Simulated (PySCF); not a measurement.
**HF/STO-3G run of BrF (SMILES FBr)**

Aim: the energy change on altering one bond length of BrF at HF/STO-3G, from 2 runs. Input form: a Python script.

Program for the calculation: PySCF 2.14.0.

7 further runs of the same task are left out: 7 set aside as unsound or not needed.

**Experimental background.**

All values here are compiled ones for gaseous BrF, better suited to checking a calculation broadly than to fine tests.

The bond length is given as 1.76 Å, mainly from molecular spectroscopy [4], and as 1.7556 Å [5]. The second is an older value, slightly below the usual equilibrium length of 1.76 Å, so its last two digits should carry little weight.

The bond dissociation energy is 59.4 kcal/mol at 298 K [9]. The same figure recurs elsewhere [10][11] and counts once; it is old, and some later compilations give more. A static calculation without spin-orbit coupling should come out roughly 4 kcal/mol higher, mostly because of the splitting in atomic bromine. Zero-point energy, about 1 kcal/mol, is nearly cancelled by the thermal correction to 298 K.

The formation enthalpy is −58.6 kJ/mol at 298.15 K [1], −12.1 ± 0.4 kcal/mol (about −51 kJ/mol) at 0 K [3], and −93.8 kJ/mol in another compilation [2]. The first two agree once the heat content of the elements, chiefly condensed bromine, is allowed for. Combined with the enthalpies of the gaseous atoms, −58.6 kJ/mol also reproduces the dissociation energy above, whereas −93.8 kJ/mol would require a bond stronger by some 35 kJ/mol and is doubtful.

The dipole moment is listed as 1.42 D [6] and 1.29 D [7]. The lower figure is an old microwave value, and later measurements support the higher.

The ⁷⁹Br quadrupole coupling is 1089.0 MHz in magnitude [8], an old value that tests the size of the computed field gradient but not its sign.

Sources

[1] a printed reference work, on standard electrode potentials and thermochemical data tables
[2] a printed reference work, on standard thermodynamic properties of inorganic substances
[3] a printed reference work, on enthalpies of formation of small gas molecules
[4] a printed reference work, on bond energies and bond lengths of simple molecules
[5] a printed reference work, on bond force constants and lengths of diatomic molecules
[6] a printed reference work, on molecular shape, bond polarity and dipole moments
[7] a printed reference work, on preparation and properties of halogen fluorides
[8] a printed reference work, on nuclear quadrupole coupling in diatomic halides
[9] a printed reference work, on bond dissociation energies of gaseous molecules
[10] a printed reference work, on lone pairs, electronegativity and diatomic bond energies
[11] a printed reference work, on thermodynamic properties of gaseous interhalogen compounds

The runs below aren't set against these values.

### Step 1. The molecule

BrF: 2 atoms, total charge 0, spin state singlet. SMILES: `FBr`. The coordinates come from a GFN2-xTB relaxation.

Bond lengths: F1–Br2 1.800 Å.

### Step 2. The energy at HF/STO-3G

Contents of run.py:

```python
from pyscf import gto

molecule = gto.M(
    atom=[
    ('F', (0.000000, 0.000000, 0.000000)),
    ('Br', (0.000000, 0.000000, 1.799940)),
],
    verbose=4,
    max_memory=1860,
    spin=0,
    charge=0,
    basis='sto-3g',
)

mf = molecule.RHF()
mf.conv_tol = 1e-10
mf.kernel()
if not mf.converged:
    mf = mf.newton().run(mf.mo_coeff, mf.mo_occ)

etot = mf.e_tot
print('Final energy', etot)
```

Run with:

```
OMP_NUM_THREADS=1 python run.py
```

Standard output:

```text
PySCF version 2.14.0

[INPUT] num. atoms = 2
[INPUT] num. electrons = 44
[INPUT] charge = 0
[INPUT] spin (= nelec alpha-beta = 2S) = 0
[INPUT] symmetry False subgroup None
[INPUT] Mole.unit = angstrom
[INPUT] Symbol           X                Y                Z      unit          X                Y                Z       unit  Magmom
[INPUT]  1 F      0.000000000000   0.000000000000   0.000000000000 AA    0.000000000000   0.000000000000   0.000000000000 Bohr   0.0
[INPUT]  2 Br     0.000000000000   0.000000000000   1.799940000000 AA    0.000000000000   0.000000000000   3.401393640650 Bohr   0.0

nuclear repulsion = 92.6090988809627
number of shells = 11
number of NR pGTOs = 69
number of NR cGTOs = 23
basis = sto-3g
ecp = {}

******** <class 'pyscf.scf.hf.RHF'> ********
method = RHF
initial guess = minao
damping factor = 0
level_shift factor = 0
DIIS = <class 'pyscf.scf.diis.CDIIS'>
diis_start_cycle = 1
diis_space = 8
diis_damp = 0
SCF conv_tol = 1e-10
SCF conv_tol_grad = None
SCF max_cycles = 50
direct_scf = True
direct_scf_tol = 1e-13
Set gradient conv threshold to 1e-05
Initial guess from minao.
init E= -2638.65363164866
  HOMO = -0.558834348861502  LUMO = -0.289085701404176  gap/eV = 7.34023
cycle= 1 E= -2642.62871809616  delta_E= -3.98  |g|= 0.148  |ddm|=    2
  HOMO = -0.343354715635909  LUMO = 0.256399362746926  gap/eV = 16.32014
cycle= 2 E= -2642.63527824172  delta_E= -0.00656  |g|= 0.0221  |ddm|=  0.2
  HOMO = -0.335057102458055  LUMO = 0.24957791286004  gap/eV = 15.90873
cycle= 3 E= -2642.63544818494  delta_E= -0.00017  |g|= 0.00289  |ddm|= 0.0293
  HOMO = -0.335551482736527  LUMO = 0.251197367296213  gap/eV = 15.96625
cycle= 4 E= -2642.63545175656  delta_E= -3.57e-06  |g|= 0.000231  |ddm|= 0.00509
  HOMO = -0.335395487283871  LUMO = 0.251054029901242  gap/eV = 15.95810
cycle= 5 E= -2642.63545177606  delta_E= -1.95e-08  |g|= 2.97e-06  |ddm|= 0.000344
  HOMO = -0.335395818088766  LUMO = 0.251056250015321  gap/eV = 15.95817
cycle= 6 E= -2642.63545177607  delta_E= -8.19e-12  |g|= 1.14e-07  |ddm|= 5.94e-06
  HOMO = -0.335395810365956  LUMO = 0.251056217378275  gap/eV = 15.95817
Extra cycle  E= -2642.63545177607  delta_E= 3.64e-12  |g|= 2.14e-08  |ddm|= 1.49e-07
converged SCF energy = -2642.63545177607
Final energy -2642.635451776069
```

Wall time 0.48 s (1 thread of Intel Xeon 6975P-C (Granite Rapids), shared host); peak memory 0.12 GiB.

### Step 3. The distorted shape, same level

Contents of geometry.xyz:

```xyz
2
BrF
F      0.000000     0.000000    -0.899960
Br     0.000000     0.000000     1.799940
```

Contents of job.py:

```python
from pyscf import gto

mol = gto.Mole()
mol.atom = 'geometry.xyz'
mol.max_memory = 1860
mol.spin = 0
mol.charge = 0
mol.verbose = 3
mol.basis = 'sto-3g'
mol.build()

mf = mol.RHF()
mf.conv_tol = 1e-10
mf.kernel()
if not mf.converged:
    mf = mf.newton().run(mf.mo_coeff, mf.mo_occ)

e_final = mf.e_tot
print('E = %.10f Eh' % e_final)
```

Run with:

```
OMP_NUM_THREADS=1 python job.py
```

Standard output:

```text
converged SCF energy = -2642.42732893626
E = -2642.4273289363 Eh
```

Wall time 0.46 s (1 thread of Intel Xeon 6975P-C (Granite Rapids), shared host); peak memory 0.12 GiB.

### Step 4. Outcome

Level: HF/STO-3G.

| quantity | value |
| --- | --- |
| first shape: total energy | -2642.63545 Eh |
| first shape: dipole moment | 0.03 D |
| first shape: HOMO energy | -9.13 eV |
| first shape: LUMO energy | 6.83 eV |
| first shape: HOMO–LUMO gap | 15.96 eV |
| distorted shape: total energy | -2642.42733 Eh |
| distorted shape: dipole moment | 0.45 D |
| distorted shape: HOMO energy | -8.13 eV |
| distorted shape: LUMO energy | -0.15 eV |
| distorted shape: HOMO–LUMO gap | 7.98 eV |
| energy change with the F1–Br2 bond stretched from 1.800 to 2.700 Å | 5.663 eV |

**Reading.** One bond (distorted shape) is far stretched, which a spin-restricted single reference describes badly; a broken-symmetry solution may lie lower. With the F1–Br2 bond stretched from 1.800 to 2.700 Å the energy rises by 5.66 eV (131 kcal/mol). The first shape isn't relaxed at this level, so the change isn't measured from a minimum. A restricted reference can't describe the breaking bond well at this length. The minimal basis adds a large error of its own.
